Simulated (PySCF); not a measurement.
# UBHLYP/cc-pVTZ run of PH (SMILES [PH])

What is the vertical ionisation energy of PH at UBHLYP/cc-pVTZ? 

The calculation is run with PySCF 2.14.0.

6 further runs of the same task are left out: 6 set aside as unsound or not needed. Runs told in other sessions of the task aren't counted.

**Experimental background.**

The values here are for the free PH radical in the gas phase and its deuterated form PD, all taken from reference works. For the X ³Σ⁻ ground state, an equilibrium P–H bond length of 1.422 Å is tabulated [2]. Rotational analysis of the emission bands of ³¹P²H gives r₀ = 1.429 Å in the same state and 1.461 Å in the excited A ³Π state [3], so the bond lengthens by 0.032 Å on excitation. The r₀ values are effective lengths for the lowest vibrational level and include zero-point motion, which makes them longer than the equilibrium length by roughly 0.01 Å.

The rotational constants B₀, from the electronic emission spectrum, are 8.412 cm⁻¹ (X ³Σ⁻) and 8.025 cm⁻¹ (A ³Π) for ³¹P¹H, and 4.363 and 4.175 cm⁻¹ for the same two states of ³¹P²H [3]. Deuteration nearly halves B₀ because it almost doubles the reduced mass, while the drop from X to A in both isotopologues reflects the longer bond of the excited state. These constants also refer to the lowest vibrational level, and so lie slightly below the equilibrium constants.

The harmonic frequency ωₑ of the ground state is tabulated as 2380 cm⁻¹ [2], but this is an old value, and later measurements give about 2365 cm⁻¹. The electron affinity of the neutral radical is 1.03 eV [1].

Sources

[1] a printed reference work, on molecular dipole moments, polarizabilities and electron affinities
[2] a printed reference work, on ab initio calculations of small molecule properties
[3] a printed reference work, on spectroscopic constants of diatomic molecules

This is context; the session makes no direct comparison.

### Step 1. The molecule

PH has 2 atoms, charge 0, and is taken as a triplet. As SMILES, `[PH]`. Geometry: relaxed at GFN2-xTB.

Bond lengths: P1–H2 1.399 Å.

### Step 2. The energy at UBHLYP/cc-pVTZ

Input file run.py:

```python
# HP
from pyscf import gto, dft

molecule = gto.M(
    atom='''
P        0.000000       0.000000       0.000000
H        0.000000       0.000000       1.399070
''',
    charge=0,
    basis='cc-pvtz',
    spin=2,
    verbose=3,
    max_memory=1860,
)

mf = dft.UKS(molecule)
mf.xc = 'bhandhlyp'
mf.conv_tol = 1e-10
mf.grids.level = 5
mf.kernel()
if not mf.converged:
    mf = mf.newton().run(mf.mo_coeff, mf.mo_occ)

e_final = mf.e_tot
print(f'total energy: {e_final:.8f} hartree')
```

Run with:

```
$ OMP_NUM_THREADS=1 python run.py
```

What it wrote:

```text
WARN: HOMO -0.197525634816923 >= LUMO -0.197525634816929

converged SCF energy = -341.892093410288  <S^2> = 2.0090899  2S+1 = 3.0060538
total energy: -341.89209341 hartree
```

Run time: 3.6 s. Hardware: 1 thread of Arm Neoverse V1, shared host; peak memory 0.25 GiB.

### Step 3. The doublet cation

Input file calc.py:

```python
from pyscf import gto, dft

mol = gto.Mole()
mol.atom = 'P 0.000000 0.000000 0.000000; H 0.000000 0.000000 1.399070'
mol.verbose = 3
mol.spin = 1
mol.max_memory = 1860
mol.charge = 1
mol.basis = 'cc-pvtz'
mol.build()

ks = dft.UKS(mol, xc='bhandhlyp')
ks.grids.level = 5
ks.conv_tol = 1e-10
ks.kernel()
if not ks.converged:
    ks = ks.newton().run(ks.mo_coeff, ks.mo_occ)

e_final = ks.e_tot
print('Final energy', e_final)
```

Run with:

```
$ OMP_NUM_THREADS=1 python calc.py
```

What it wrote:

```text
WARN: HOMO -0.197525634816928 >= LUMO -0.197525634816929

converged SCF energy = -341.522576211731  <S^2> = 0.75653279  2S+1 = 2.0065222
Final energy -341.52257621173067
```

Wall time 3.6 s (1 thread of Arm Neoverse V1, shared host); peak memory 0.25 GiB.

### Step 4. Results

Level: UBHLYP/cc-pVTZ.

| quantity | value |
| --- | --- |
| triplet PH: total energy | -341.89209 Eh |
| triplet PH: dipole moment | 0.52 D |
| triplet PH: HOMO energy (highest over α and β) | -8.31 eV |
| triplet PH: LUMO energy (lowest over α and β) | -1.92 eV |
| triplet PH: ⟨S²⟩ | 2.009 |
| doublet cation: total energy | -341.52258 Eh |
| doublet cation: HOMO energy (highest over α and β) | -17.04 eV |
| doublet cation: LUMO energy (lowest over α and β) | -11.78 eV |
| doublet cation: ⟨S²⟩ | 0.757 |
| vertical ionisation energy (to the doublet cation) | 10.055 eV |

**Reading.** Removing an electron at fixed nuclei costs 10.06 eV (970 kJ/mol).
